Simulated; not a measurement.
**ZnS (P6_3mc): optical spectrum**

Where does ZnS (P6_3mc) absorb light? A script is to give an optical spectrum; the system is ZnS (P6_3mc).

Computed with the Python package of the program. Level of theory: DFT PBE, plane waves, PAW.

## Step 1: The system

Symmetry: P6_3mc, No. 186, hexagonal system. The conventional cell has a = 3.811 Å, b = 3.811 Å, c = 6.234 Å, α = 90.00°, β = 90.00°, γ = 120.00°. Around Zn (site symmetry 3m) lie 4 S at 2.31 to 2.40 Å. S (site symmetry 3m) is surrounded by 4 Zn at 2.31 to 2.40 Å.

The script reads POSCAR_zns:

```text
ZnS
1.0
   3.81100000    0.00000000    0.00000000
  -1.90550000    3.30042281    0.00000000
   0.00000000    0.00000000    6.23400000
Zn S
2 2
Direct
   0.33333333    0.66666667    0.00000000
   0.66666667    0.33333333    0.50000000
   0.33333333    0.66666667    0.38500000
   0.66666667    0.33333333    0.88500000
```

## Step 2: Script

zns_optics.py

```python
import warnings

import dft as az
from ase.io import read
import matplotlib.pyplot as plt
import numpy as np


def main() -> None:
    warnings.simplefilter("ignore", az.DeckWarning)

    atoms = read("POSCAR_zns", format="vasp")
    crystal = az.Crystal.from_ase(atoms)

    calculation = crystal.calculation()
    calculation = calculation.occupations(az.OccupationsMethod.FIXED)
    calculation = calculation.functional("pbe")
    calculation = calculation.kpoints(6, 6, 3)
    calculation = calculation.basis(550).optics(energy_step=0.05, nscf_kmesh=(8, 8, 4), spectra_wanted_up_to=8)
    done = calculation.run()
    spectra = done.optics()
    energy, filling = np.asarray(spectra.photon_energy_ev), spectra.band_filling
    gapped = filling.kind == "insulating"
    eps1 = np.asarray(filling.eps1 if gapped else filling.eps1_interband)[:3].mean(axis=0)
    eps2 = np.asarray(filling.eps2 if gapped else filling.eps2_interband)[:3].mean(axis=0)
    print("filling:", filling.kind, "- valid up to", round(spectra.valid_up_to_ev, 2), "eV,", spectra.n_bands, "bands")
    top = min(8, spectra.valid_up_to_ev)
    shown = energy <= top
    plt.figure(figsize=(4.8, 3.2))
    plt.plot(energy[shown], eps1[shown], label="eps1")
    plt.plot(energy[shown], eps2[shown], label="eps2")
    plt.xlabel("photon energy (eV)")
    plt.legend()
    plt.tight_layout()
    plt.savefig("optics.png", dpi=100)
    peak = int(np.argmax(np.where(shown & (energy > 0.3), eps2, 0)))
    print(f"strongest absorption at {energy[peak]:.2f} eV, eps2 = {eps2[peak]:.2f}")
    if gapped:
        print("eps_inf, bands beyond those summed included:", np.round(filling.eps_inf[:3], 3))
    print("f-sum electrons:", np.round(filling.get("f_sum_n_eff"), 3))


if __name__ == "__main__":
    main()
```

## Step 3: What the engine is handed

The package turns the script's settings into the engine's input:

```yaml
crystal:
  lattice:
    - [3.811, 0.0, 0.0]
    - [-1.9055, 3.30042281, 0.0]
    - [0.0, 0.0, 6.234]
  atoms:
    - { symbol: Zn, position: [0.3333333299999999, 0.66666667, 0.0] }
    - { symbol: Zn, position: [0.66666667, 0.33333333, 0.5] }
    - { symbol: S, position: [0.3333333299999999, 0.66666667, 0.385] }
    - { symbol: S, position: [0.66666667, 0.33333333, 0.8849999999999999] }
basis:
  ecutwfc: 550.0
kpoints:
  mp_grid:
    grid: [6, 6, 3]
hamiltonian:
  xc: pbe
scf:
  occupations:
    method: fixed
output:
  optics:
    de: 0.05
    nscf_kmesh:
      grid: [8, 8, 4]
    bands:
      spectra_wanted_up_to: 8.0
```

## Step 4: The run

The run is started by

```bash
python zns_optics.py
```

**Question.** What results will this script give? Wanted: free energy; gap on the mesh; strongest absorption at; spectrum valid up to.

The runs gave:

| quantity | value |
| --- | --- |
| free energy | -8445.4220 eV (-2111.3555 eV/atom) |
| gap on the mesh | 2.25 eV |
| strongest absorption at | 6.95 eV |
| spectrum valid up to | 12.19 eV |

The spectrum is that of independent particles, from transitions between bands: no excitons. The bands solved make it valid up to 12.19 eV only. On the mesh the gap is 2.25 eV; the true edges may lie between its points. Measured gap of ZnS: 3.911 eV (direct; 4 K; a printed reference work, monograph). This calculation gives 2.25 eV (-42.5 %). Semilocal functionals underestimate gaps, which is the main cause of such a shortfall; excitons and temperature, left out, lower measured gaps and so can't explain it. What to keep in mind:
- Averages over directions belong to no single polarisation, least of all in layered crystals.
- Independent-particle spectra on Kohn-Sham bands hold no excitons.

**Sources of the measured values.**

A printed reference work, monograph reports, for a bulk crystal of ZnS at 4 K: band gap 3.911 eV (direct).

Two timed runs behind this (inputs of 4 atoms) took 1.9 min of wall time each, on one thread of Arm Neoverse V1. The hosts were shared with other jobs. The program was a development build.
